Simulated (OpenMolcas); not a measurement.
**OF2 (oxygen difluoride) at 6 levels**

Wanted: a comparison of 6 runs (HF/3-21G, HF/cc-pVTZ, PBE/cc-pVTZ, PBE0/cc-pVTZ, TPSS/cc-pVTZ, CCSD(T)/cc-pVTZ) of OF2 (oxygen difluoride). 

Program for the calculation: OpenMolcas 26.06.

**Experimental background.**

Oxygen difluoride, F₂O: measured properties of the free molecule

Oxygen difluoride is a bent molecule of C₂ᵥ symmetry, in which two equal single bonds join the fluorine atoms to a central oxygen that keeps two lone pairs. All values here are for the gas and come from reference works.

Microwave spectroscopy gives an equilibrium O–F distance of 1.4053 Å and an equilibrium F–O–F angle of 103.07° [6]. Another compilation lists 1.42 Å [5], an older value that is too long by about 0.015 Å. The angle hardly changes between compilations: 103.1° for the effective r₀ structure [4] and 103.2° [5].

Because the two fluorine atoms lie close to the axis of least inertia, the molecule is a near-prolate asymmetric top. Its rotational constants in the ground vibrational level are A₀ = 1.961 cm⁻¹, B₀ = 0.363 cm⁻¹ and C₀ = 0.306 cm⁻¹ [4].

Although the bonds are polar, the total dipole moment is small, listed as 0.297 D [7] and 0.30 D [8]. A further entry of 0.2 D [5] is old and coarse, and is too low.

The bonds are weak, and the molecule lies slightly above its elements in enthalpy. The formation enthalpy of the ideal gas at 0 K is 6.40 ± 0.38 kcal/mol [3]. The standard enthalpy of formation is given as 24.7 kJ/mol [1], or about 5.9 kcal/mol; an older compiled value at 298.15 K is 5.5 kcal/mol [2], which is somewhat low. The step from 6.40 to 5.9 kcal/mol is about what the heat contents of the molecule and its elements require between 0 K and room temperature. Zero-point energy matters here: it raises the 0 K formation enthalpy by roughly 0.7 kcal/mol over the static reaction energy, which is more than the quoted uncertainty.

Sources

[1] a printed reference work, on thermochemical data of elements and inorganic compounds
[2] a printed reference work, on heats and free energies of formation, inorganic compounds
[3] a printed reference work, on enthalpies of formation of small gas molecules
[4] a printed reference work, on rotational constants and geometry of small molecules
[5] a printed reference work, on dipole moments and bond data of small molecules
[6] a printed reference work, on gas-phase molecular structures of inorganic molecules
[7] a printed reference work, on dielectric and surface properties of inorganic substances
[8] a printed reference work, on bond lengths and dipole moments of small molecules

The runs below aren't set against these values.

## Step 1: The molecule

The species is OF2 (3 atoms), meant as a singlet with charge 0. As SMILES, `FOF`. The coordinates come from a PBE0-D4/def2-TZVP relaxation.

Bond lengths: F1–O2 1.381 Å, O2–F3 1.381 Å. Angles: F1–O2–F3 103.9°.

## Step 2: Energy and forces at HF/3-21G (run 1)

Contents of calc.input:

```
&gateway
 baslib=$CurrDir
 basisset
 F.3-21G....
 F1 0.953290 -0.339960 0.488270 angstrom
 F3 -0.953810 -0.223960 -0.550310 angstrom
 End of Basis
 basisset
 O.3-21G....
 O2 0.000520 0.563910 0.062040 angstrom
 End of Basis

&seward

&scf
 thresholds=1e-10 1e-07 1e-07 1e-05
 prorbitals=1 1

&alaska
```

The basis set 3-21G is read from a file made from the Basis Set Exchange's data (not shown).

Launch:

```sh
export MOLCAS_MEM=1860
pymolcas calc.input > calc.log
```

Standard output:

```text
--- Start Module: gateway ---
[...]
--- Stop Module: gateway /rc=_RC_ALL_IS_WELL_ ---
[...]
      Basis functions           27
[...]
--- Start Module: scf ---
[...]
       Convergence after  13 Iterations
[...]
::    Total SCF energy                               -272.0072533349
[...]
      Total spin, S                                     0.0000000000
[...]
      Total electronic charge=   26.000000
      Total            charge=   -0.000000
[...]
      Dipole Moment (debye):
      Origin of the operator (angstrom)=   -0.0000   -0.0314   -0.0035
                   X=  2.1813E-04               Y=  2.2303E-01               Z=  2.4544E-02           Total=  2.2438E-01
      Quadrupole Moment (debye*angstrom):
[...]
--- Stop Module: scf /rc=_RC_ALL_IS_WELL_ ---
--- Start Module: alaska ---
[...]
 *              Molecular gradients               *
 **************************************************
  Irreducible representation: a
 ------------------------------------------------------------------------------------------
                              X                       Y                       Z
 ------------------------------------------------------------------------------------------
  F1               -3.11682089489089E-02    3.35901228866087E-02   -1.35029722486575E-02
  F3                3.12175009884221E-02    2.97873743967969E-02    2.04705244275933E-02
  O2               -4.92920395134856E-05   -6.33774972834082E-02   -6.96755217893275E-03
 ------------------------------------------------------------------------------------------
--- Stop Module: alaska /rc=_RC_ALL_IS_WELL_ ---
[...]
```

It took 1.9 s on 1 thread of Arm Neoverse V1, shared host; peak memory 0.37 GiB.

## Step 3: Energy and gradient at HF/cc-pVTZ (run 2)

Contents of calc.input:

```
&gateway
 baslib
 $CurrDir
 basisset
 F.cc-pVTZ....
 F1 0.953290 -0.339960 0.488270 angstrom
 F3 -0.953810 -0.223960 -0.550310 angstrom
 End of Basis
 basisset
 O.cc-pVTZ....
 O2 0.000520 0.563910 0.062040 angstrom
 End of Basis

&seward

&scf
 thresholds
 1e-10 1e-07 1e-07 1e-05
 prorbitals
 1 1

&alaska
```

The basis set cc-pVTZ is read from a file made from the Basis Set Exchange's data (not shown).

Launch:

```sh
export MOLCAS_MEM=1860
pymolcas calc.input > calc.log
```

Standard output:

```text
--- Start Module: gateway ---
[...]
--- Stop Module: gateway /rc=_RC_ALL_IS_WELL_ ---
[...]
      Basis functions           90
[...]
--- Start Module: scf ---
[...]
       Convergence after  15 Iterations
[...]
::    Total SCF energy                               -273.5622304431
[...]
      Total spin, S                                     0.0000000000
[...]
      Total electronic charge=   26.000000
      Total            charge=   -0.000000
[...]
      Dipole Moment (debye):
      Origin of the operator (angstrom)=   -0.0000   -0.0314   -0.0035
                   X=  3.7577E-04               Y=  3.7851E-01               Z=  4.1657E-02           Total=  3.8079E-01
      Quadrupole Moment (debye*angstrom):
[...]
--- Stop Module: scf /rc=_RC_ALL_IS_WELL_ ---
[...]
--- Start Module: alaska ---
[...]
 *              Molecular gradients               *
 **************************************************
  Irreducible representation: a
 ------------------------------------------------------------------------------------------
                              X                       Y                       Z
 ------------------------------------------------------------------------------------------
  F1                2.99843087828062E-02   -2.38388630076845E-02    1.39181976101135E-02
  F3               -3.00296179244359E-02   -2.01926664088212E-02   -1.87650046482553E-02
  O2                4.53091416653655E-05    4.40315294165057E-02    4.84680703814200E-03
 ------------------------------------------------------------------------------------------
--- Stop Module: alaska /rc=_RC_ALL_IS_WELL_ ---
[...]
```

It took 8.7 s on 1 thread of Arm Neoverse V1, shared host; peak memory 0.49 GiB.

Runs 3 to 5 aren't shown in full; the table further down has their settings and results.

## Step 4: The energy at CCSD(T)/cc-pVTZ (run 6)

Contents of test.input:

```
>>> EXPORT MOLCAS_PRINT=2

&GATEWAY
  BasLib
  $CurrDir
  Coord
  3
  angstrom
  F        0.953290      -0.339960       0.488270
  O        0.000520       0.563910       0.062040
  F       -0.953810      -0.223960      -0.550310
  Basis
  cc-pVTZ
  Group
  NoSym

&SEWARD

&SCF
  Thresholds
  1e-10 1e-07 1e-07 1e-05
  PrOrbitals
  1 2

&RASSCF
  FileOrb
  $Project.ScfOrb
  Spin
  1
  Nactel
  0 0 0
  Inactive
  13
  Ras2
  0
  OutOrbitals
  Canonical
  OrbListing
  Nothing

&MOTRA
  JobIph
  Frozen
  3

&CCSDT
  CCT
  Triples
  2
  Iterations
  80
  Accuracy
  1e-08
  Extrapolation
  5 4
```

The basis set cc-pVTZ is read from a file made from the Basis Set Exchange's data (not shown).

Launch:

```sh
export MOLCAS_MEM=1860
pymolcas test.input > test.log
```

Standard output:

```text
--- Start Module: gateway ---
[...]
--- Stop Module: gateway /rc=_RC_ALL_IS_WELL_ ---
[...]
      Basis functions           90
[...]
       Convergence after  15 Iterations
[...]
::    Total SCF energy                               -273.5622304431
[...]
      Total spin, S                                     0.0000000000
[...]
      Number of active orbitals                  0
[...]
      Spin quantum number                      0.0
[...]
      Active orbitals                            0
[...]
      Number of CSFs                             1
[...]
      Number of root(s) required                 1
[...]
      Convergence after  4 iterations
[...]
      Natural orbitals and occupation numbers for root  1
      ************************************************************************************************************************
      *                                                    Final results                                                     *
      ************************************************************************************************************************
[...]
::    RASSCF root number  1 Total energy:   -273.56223044
[...]
      Total electronic charge=   26.000000
      Total            charge=   -0.000000
[...]
      Dipole Moment (debye):
      Origin of the operator (angstrom)=   -0.0000   -0.0314   -0.0035
                   X=  3.7577E-04               Y=  3.7851E-01               Z=  4.1657E-02           Total=  3.8079E-01
      Quadrupole Moment (debye*angstrom):
[...]
--- Start Module: motra ---
[...]
      *** WARNING: Default frozen orbitals is overwritten by user input.
      *** Default values:   3
[...]
--- Stop Module: motra /rc=_RC_ALL_IS_WELL_ ---
[...]
--- Start Module: ccsdt ---
[...]
      Convergence after                    19  Iterations
      Total energy (diff) :    -274.31971730      -0.00000000
[...]
 METHOD                       : CCSD+T(CCSD)+<T3(1)WT1> = CCSD(T)
[...]
       CCSD     =      -274.3197172962884
[...]
--- Stop Module: ccsdt /rc=_RC_ALL_IS_WELL_ ---
[...]
```

Wall time 63 s (1 thread of Arm Neoverse V1, shared host); peak memory 0.49 GiB.

## Step 5: All runs side by side

| run | level | integration grid | task | energy (Eh) | dipole moment (D) of the reference | HOMO energy (eV) | LUMO energy (eV) | wall time |
| --- | --- | --- | --- | --- | --- | --- | --- | --- |
| 1 | HF/3-21G | – | gradient | -272.007253 | 0.22 | -15.28 | 4.54 | 1.9 s |
| 2 | HF/cc-pVTZ | – | gradient | -273.562230 | 0.38 | -15.55 | 4.17 | 8.7 s |
| 3 | PBE/cc-pVTZ | UltraFine | gradient | -274.525386 | 0.20 | -7.21 | -3.36 | 19 s |
| 4 | PBE0/cc-pVTZ | UltraFine | gradient | -274.500215 | 0.26 | -9.54 | -1.78 | 19 s |
| 5 | TPSS/cc-pVTZ | UltraFine | gradient | -274.803560 | 0.24 | -7.47 | -3.20 | 26 s |
| 6 | CCSD(T)/cc-pVTZ | – | energy | -274.348266 | 0.38 | -15.55 | 4.17 | 63 s |

## Step 6: Outcome

| quantity | value |
| --- | --- |
| run 6: total energy | -274.34827 Eh |
| run 6: dipole moment (mean-field density) | 0.38 D |
| run 6: HOMO energy (Hartree–Fock orbitals) | -15.55 eV |
| run 6: LUMO energy (Hartree–Fock orbitals) | 4.17 eV |
| run 6: HOMO–LUMO gap (Hartree–Fock orbitals) | 19.71 eV |
| run 6: correlation energy (3 core orbitals frozen) | -786.0 mEh |
| run 6: (T) correction | -28.55 mEh |

What this shows: Over runs 1, 2, 3, 4, 5 the dipole moment (its size) runs from 0.20 D (PBE/cc-pVTZ) to 0.38 D (HF/cc-pVTZ). Over runs 1, 2, 3, 4, 5 the HOMO–LUMO gap runs from 3.84 eV (PBE/cc-pVTZ) to 19.82 eV (HF/3-21G). The two ends differ in method and basis. Totals of different functionals can't be ranked against each other. All runs together took 2.3 min, the longest 63 s.
